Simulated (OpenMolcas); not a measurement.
# Si2 (disilicon), step by step

Aim: the energy (UHF/STO-3G), then a single-point energy (CASSCF(4,4)/STO-3G), then a single-point energy (CASPT2(4,4)/STO-3G), then the energy (SC-NEVPT2(4,4)/STO-3G), then the energy (MRCI(4,4)/STO-3G) of Si2 (disilicon). 

Program for the calculation: OpenMolcas 26.06.

2 further runs of the same task are left out: 2 set aside as unsound or not needed.

**What is known from experiment.**

Disilicon, Si₂: bond, vibration and ionisation of the free molecule

Si₂ has a triplet ground state, X ³Σg⁻, in which a filled σ orbital and two unpaired electrons in the bonding π orbitals together make up roughly a double bond. Reference works put its equilibrium length at 2.24 Å [2], 2.245 Å [3] and 2.25 Å [4], which agree within rounding. The harmonic frequency ωe of the same state is compiled as 510.9 cm⁻¹ [2] and 511.0 cm⁻¹ [4], from spectroscopic data.

The strength of the bond is less settled: the compiled dissociation energies are 314 kJ/mol [5] and 78.1 kcal/mol [6], the second being higher by about 13 kJ/mol. It also lies above the usual value of about 310 kJ/mol, to which the first is close. A dissociation energy taken at zero kelvin, from the lowest vibrational level to ground-state atoms, is smaller than the well depth from a calculation without spin-orbit coupling by about 7 kJ/mol, of which zero-point motion makes up about 3 and the spin-orbit lowering of the two atoms about 4.

Removing one electron from the dimer takes 7.92 eV, a compiled first ionisation potential [1].

Two excited states are represented by compiled frequencies from electronic absorption of matrix-isolated molecules. The D ³Πu state has ωe = 530 cm⁻¹, for silicon vapour trapped in neon or argon [7], slightly above the ground-state frequency. The H ³Σu⁻ state has only 260 cm⁻¹, at 14 K in a matrix where silane had been photolysed [7], which points to a much softer bond.

Sources

[1] a printed reference work, on ionic radii, ionisation potentials and electron affinities
[2] a printed reference work, on molecular orbitals and spectroscopic parameters of dimers
[3] a printed reference work, on spectroscopic constants of diatomic molecules
[4] a printed reference work, on spectroscopic constants of diatomic molecules
[5] a printed reference work, on melting points, boiling points and bond dissociation energies
[6] a printed reference work, on polar covalent bond energies of small molecules
[7] a printed reference work, on spectra of matrix-isolated diatomic molecules

This is context; the session makes no direct comparison.

### 1 The molecule

Si2 has 2 atoms, charge 0, and is taken as a triplet. As SMILES, `[Si]=[Si]`. The Si1–Si2 distance was set to 4.348 Å, away from the relaxed value.

### 2 The energy at UHF/STO-3G (run 1)

The input, coord.xyz:

```xyz
2

Si     0.000000     0.000000    -2.174190
Si     0.000000     0.000000     2.174210
```

The input, step1.input:

```
>>> EXPORT MOLCAS_PRINT=2

&GATEWAY
 BasLib
 $CurrDir
 Coord
 coord.xyz
 Basis
 STO-3G
 Group
 NoSym

&SEWARD

&SCF
 UHF
 Spin
 3
 Scramble
 0.25
 PrOrbitals
 1 1
```

The basis set STO-3G is read from a file made from the Basis Set Exchange's data (not shown).

On the command line:

```console
$ export MOLCAS_MEM=1860
$ pymolcas step1.input > step1.log
```

What it wrote, shortened:

```text
--- Start Module: gateway ---
[...]
--- Stop Module: gateway /rc=_RC_ALL_IS_WELL_ ---
--- Start Module: seward ---
[...]
      Basis functions           18
--- Stop Module: seward /rc=_RC_ALL_IS_WELL_ ---
--- Start Module: scf ---
[...]
       Convergence after  65 Iterations
[...]
::    Total SCF energy                               -570.9055020919
[...]
      Total spin, S                                     1.3024474180
[...]
      Total electronic charge=   28.000000
      Total            charge=   -0.000000
[...]
      Dipole Moment (debye):
      Origin of the operator (angstrom)=    0.0000    0.0000    0.0000
                   X=  8.9398E-04               Y=  2.0627E-03               Z=  8.8518E-04           Total=  2.4161E-03
      Quadrupole Moment (debye*angstrom):
[...]
--- Stop Module: scf /rc=_RC_ALL_IS_WELL_ ---
[...]
```

It took 2.4 s on 1 thread of Arm Neoverse V2, shared host; peak memory 0.37 GiB.

### 3 A single-point energy at CASSCF(4,4)/STO-3G (run 2)

coord.xyz is that of step 2.

The input, step2.input:

```
>>> EXPORT MOLCAS_PRINT=2

&GATEWAY
 BasLib=$CurrDir
 Coord=coord.xyz
 Basis=STO-3G
 Group=NoSym

&SEWARD

&RASSCF
 FileOrb=$CurrDir/step1.UnaOrb
 Spin=3
 Nactel=4 0 0
 Inactive=12
 Ras2=4
 OrbListing=Nothing
 OrbAppear=Compact
```

The basis set STO-3G is read from a file made from the Basis Set Exchange's data (not shown).

On the command line:

```console
$ export MOLCAS_MEM=1860
$ pymolcas step2.input > step2.log
```

What it wrote, shortened:

```text
--- Start Module: gateway ---
[...]
--- Stop Module: gateway /rc=_RC_ALL_IS_WELL_ ---
--- Start Module: seward ---
[...]
      Basis functions           18
--- Stop Module: seward /rc=_RC_ALL_IS_WELL_ ---
--- Start Module: rasscf ---
[...]
      Number of active orbitals                  4
[...]
      Spin quantum number                      1.0
[...]
      Active orbitals                            4
[...]
      Number of CSFs                            15
[...]
      Number of root(s) required                 1
[...]
      Convergence after  5 iterations
[...]
      printout of CI-coefficients larger than  0.05 for root  1
      energy=    -570.932884
      conf/sym  1111     Coeff  Weight
             1  2uu0  -0.51732 0.26762
             4  u20u  -0.50135 0.25135
            12  u02u   0.49556 0.24557
            15  0uu2   0.48524 0.23545
      Natural orbitals and occupation numbers for root  1
      sym 1:   1.032165   1.005776   0.994224   0.967835
      ************************************************************************************************************************
      *                                                    Final results                                                     *
[...]
::    RASSCF root number  1 Total energy:   -570.93288409
[...]
      Total electronic charge=   28.000000
      Total            charge=   -0.000000
[...]
      Dipole Moment (debye):
      Origin of the operator (angstrom)=    0.0000    0.0000    0.0000
                   X=  9.0176E-05               Y= -1.6900E-04               Z=  1.1975E-03           Total=  1.2127E-03
      Quadrupole Moment (debye*angstrom):
[...]
--- Stop Module: rasscf /rc=_RC_ALL_IS_WELL_ ---
[...]
```

Run time: 1.3 s. Hardware: 1 thread of Arm Neoverse V2, shared host; peak memory 0.37 GiB.

### 4 The energy at CASPT2(4,4)/STO-3G (run 3)

coord.xyz is that of step 3.

The input, step3.input:

```
* Si2 CASPT2
>>> EXPORT MOLCAS_PRINT=2

&GATEWAY
  BASLIB
  $CurrDir
  COORD
  coord.xyz
  BASIS
  STO-3G
  GROUP
  NoSym

&SEWARD

&RASSCF
  FILEORB
  $CurrDir/step2.RasOrb
  SPIN
  3
  NACTEL
  4 0 0
  INACTIVE
  12
  RAS2
  4
  ORBLISTING
  Nothing
  ORBAPPEAR
  Compact

&CASPT2
  IMAGINARY
  0.1
  FROZEN
  10
```

The basis set STO-3G is read from a file made from the Basis Set Exchange's data (not shown).

On the command line:

```console
$ export MOLCAS_MEM=1860
$ pymolcas step3.input > step3.log
```

What it wrote, shortened:

```text
--- Start Module: gateway ---
[...]
--- Stop Module: gateway /rc=_RC_ALL_IS_WELL_ ---
[...]
      Basis functions           18
[...]
--- Start Module: rasscf ---
[...]
      Number of active orbitals                  4
[...]
      Spin quantum number                      1.0
[...]
      Active orbitals                            4
[...]
      Number of CSFs                            15
[...]
      Number of root(s) required                 1
[...]
      Convergence after  4 iterations
[...]
      printout of CI-coefficients larger than  0.05 for root  1
      energy=    -570.932884
      conf/sym  1111     Coeff  Weight
             1  2uu0  -0.51732 0.26762
             4  u20u  -0.50135 0.25135
            12  u02u   0.49556 0.24558
            15  0uu2   0.48524 0.23546
      Natural orbitals and occupation numbers for root  1
      sym 1:   1.032159   1.005776   0.994224   0.967841
      ************************************************************************************************************************
      *                                                    Final results                                                     *
[...]
::    RASSCF root number  1 Total energy:   -570.93288410
[...]
      Total electronic charge=   28.000000
      Total            charge=   -0.000000
[...]
      Dipole Moment (debye):
      Origin of the operator (angstrom)=    0.0000    0.0000    0.0000
                   X=  9.5183E-05               Y= -1.5621E-04               Z=  1.2211E-03           Total=  1.2347E-03
      Quadrupole Moment (debye*angstrom):
[...]
--- Stop Module: rasscf /rc=_RC_ALL_IS_WELL_ ---
--- Start Module: caspt2 ---
[...]
 ###    WARNING: User changed nr of frozen orbitals.                         ###
 ###############################################################################
[...]
      E2 (Variational):          -0.0146578212
      Total energy:            -570.9475419186
[...]
      Reference weight:           0.98962
[...]
::    CASPT2 Root  1     Total energy:   -570.94754192
[...]
--- Stop Module: caspt2 /rc=_RC_ALL_IS_WELL_ ---
[...]
```

It took 1.4 s on 1 thread of Arm Neoverse V2, shared host; peak memory 0.37 GiB.

### 5 A single-point energy at SC-NEVPT2(4,4)/STO-3G (run 4)

coord.xyz is that of step 4.

The input, step4.input:

```
* Si2 NEVPT2

&GATEWAY
 BASLIB=$CurrDir
 COORD=coord.xyz
 BASIS=STO-3G
 GROUP=NoSym

&SEWARD

&RASSCF
 FILEORB=$CurrDir/step2.RasOrb
 SPIN=3
 NACTEL=4 0 0
 INACTIVE=12
 RAS2=4
 ORBLISTING=Nothing
 ORBAPPEAR=Compact

&CASPT2
 SC-NEVPT2
 FROZEN=10
```

The basis set STO-3G is read from a file made from the Basis Set Exchange's data (not shown).

On the command line:

```console
$ export MOLCAS_MEM=1860
$ pymolcas step4.input > step4.log
```

What it wrote, shortened:

```text
--- Start Module: gateway ---
[...]
--- Stop Module: gateway /rc=_RC_ALL_IS_WELL_ ---
[...]
      Basis functions           18
[...]
--- Start Module: rasscf ---
[...]
      Number of active orbitals                  4
[...]
      Spin quantum number                      1.0
[...]
      Active orbitals                            4
[...]
      Number of CSFs                            15
[...]
      Number of root(s) required                 1
[...]
      Convergence after  4 iterations
[...]
      printout of CI-coefficients larger than  0.05 for root  1
      energy=    -570.932884
      conf/sym  1111     Coeff  Weight
             1  2uu0  -0.51732 0.26762
             4  u20u  -0.50135 0.25135
            12  u02u   0.49556 0.24558
            15  0uu2   0.48524 0.23546
      Natural orbitals and occupation numbers for root  1
      sym 1:   1.032159   1.005776   0.994224   0.967841
      ************************************************************************************************************************
      *                                                    Final results                                                     *
[...]
::    RASSCF root number  1 Total energy:   -570.93288410
[...]
      Total electronic charge=   28.000000
      Total            charge=   -0.000000
[...]
      Dipole Moment (debye):
      Origin of the operator (angstrom)=    0.0000    0.0000    0.0000
                   X=  9.5183E-05               Y= -1.5621E-04               Z=  1.2211E-03           Total=  1.2347E-03
      Quadrupole Moment (debye*angstrom):
[...]
--- Stop Module: rasscf /rc=_RC_ALL_IS_WELL_ ---
--- Start Module: caspt2 ---
[...]
 ###    WARNING: User changed nr of frozen orbitals.                         ###
 ###############################################################################
[...]
      E2 (Variational):          -0.0146480997
[...]
      E2 (Variational):          -0.0146478257
      Total energy:            -570.9475319231
[...]
      Reference weight:           0.98952
[...]
::    SC-NEVPT2 Root  1     Total energy:   -570.94753192
[...]
--- Stop Module: caspt2 /rc=_RC_ALL_IS_WELL_ ---
[...]
```

Wall time 1.4 s (1 thread of Arm Neoverse V2, shared host); peak memory 0.37 GiB.

### 6 The energy at MRCI(4,4)/STO-3G (run 5)

coord.xyz is that of step 5.

The input, step5.input:

```
&GATEWAY
BASLIB=$CurrDir
COORD=coord.xyz
BASIS=STO-3G
GROUP=NoSym
&SEWARD
&RASSCF
FILEORB=$CurrDir/step2.RasOrb
SPIN=3
NACTEL=4 0 0
INACTIVE=12
RAS2=4
ORBLISTING=Nothing
ORBAPPEAR=Compact
&MOTRA
LUMORB
FROZEN=10
&GUGA
ELECTRONS=8
SPIN=3
INACTIVE=2
ACTIVE=4
CIALL=1
&MRCI
SDCI
```

The basis set STO-3G is read from a file made from the Basis Set Exchange's data (not shown).

On the command line:

```console
$ export MOLCAS_MEM=1860
$ pymolcas step5.input > step5.log
```

What it wrote, shortened:

```text
--- Start Module: gateway ---
[...]
--- Stop Module: gateway /rc=_RC_ALL_IS_WELL_ ---
[...]
      Basis functions           18
[...]
      Number of active orbitals                  4
[...]
      Spin quantum number                      1.0
[...]
      Active orbitals                            4
[...]
      Number of CSFs                            15
[...]
      Number of root(s) required                 1
[...]
      Convergence after  4 iterations
[...]
      printout of CI-coefficients larger than  0.05 for root  1
      energy=    -570.932884
      conf/sym  1111     Coeff  Weight
             1  2uu0  -0.51732 0.26762
             4  u20u  -0.50135 0.25135
            12  u02u   0.49556 0.24558
            15  0uu2   0.48524 0.23546
      Natural orbitals and occupation numbers for root  1
      sym 1:   1.032159   1.005776   0.994224   0.967841
      ************************************************************************************************************************
      *                                                    Final results                                                     *
[...]
::    RASSCF root number  1 Total energy:   -570.93288410
[...]
      Dipole Moment (debye):
      Origin of the operator (angstrom)=    0.0000    0.0000    0.0000
                   X=  9.5183E-05               Y= -1.5621E-04               Z=  1.2211E-03           Total=  1.2347E-03
      Quadrupole Moment (debye*angstrom):
[...]
      *** WARNING: Default frozen orbitals is overwritten by user input.
      *** Default values:   4
[...]
--- Start Module: guga ---
[...]
--- Stop Module: guga /rc=_RC_ALL_IS_WELL_ ---
--- Start Module: mrci ---
[...]
       (But an ACPF correction will be computed)
       USE THE DEFAULT ACPF G-VALUE GFAC=  0.25000000000000000
[...]
                      CI ENERGY:  -570.95932900
[...]
                ACPF CORRECTION:    -0.00069124
[...]
      Total electronic charge=   28.000000
      Total            charge=   -0.000000
[...]
     ACPF CORRECTION:     -0.00069124
[...]
  CI State   1     Total energy:   -570.95932900     QDav:     -0.00092975     QACPF:     -0.00069124
[...]
--- Stop Module: mrci /rc=_RC_ALL_IS_WELL_ ---
[...]
```

Run time: 1.6 s. Hardware: 1 thread of Arm Neoverse V2, shared host; peak memory 0.37 GiB.

### 7 Results

```
                                                    quantity          value
                             run 1, UHF/STO-3G: total energy  -570.90550 Eh
                            run 1, UHF/STO-3G: dipole moment         0.00 D
       run 1, UHF/STO-3G: HOMO energy (highest over α and β)       -2.99 eV
        run 1, UHF/STO-3G: LUMO energy (lowest over α and β)        7.04 eV
                                     run 1, UHF/STO-3G: ⟨S²⟩          2.999
                     run 2, CASSCF(4,4)/STO-3G: total energy  -570.93288 Eh
   run 2, CASSCF(4,4)/STO-3G: dipole moment (CASSCF density)         0.00 D
                     run 3, CASPT2(4,4)/STO-3G: total energy  -570.94754 Eh
   run 3, CASPT2(4,4)/STO-3G: dipole moment (CASSCF density)         0.00 D
                  run 4, SC-NEVPT2(4,4)/STO-3G: total energy  -570.94753 Eh
run 4, SC-NEVPT2(4,4)/STO-3G: dipole moment (CASSCF density)         0.00 D
                       run 5, MRCI(4,4)/STO-3G: total energy  -570.95933 Eh
     run 5, MRCI(4,4)/STO-3G: dipole moment (CASSCF density)         0.00 D
```

⟨S²⟩ (run 1, UHF/STO-3G) is 3.00 where a pure triplet has 2.00: the reference is spin-contaminated.
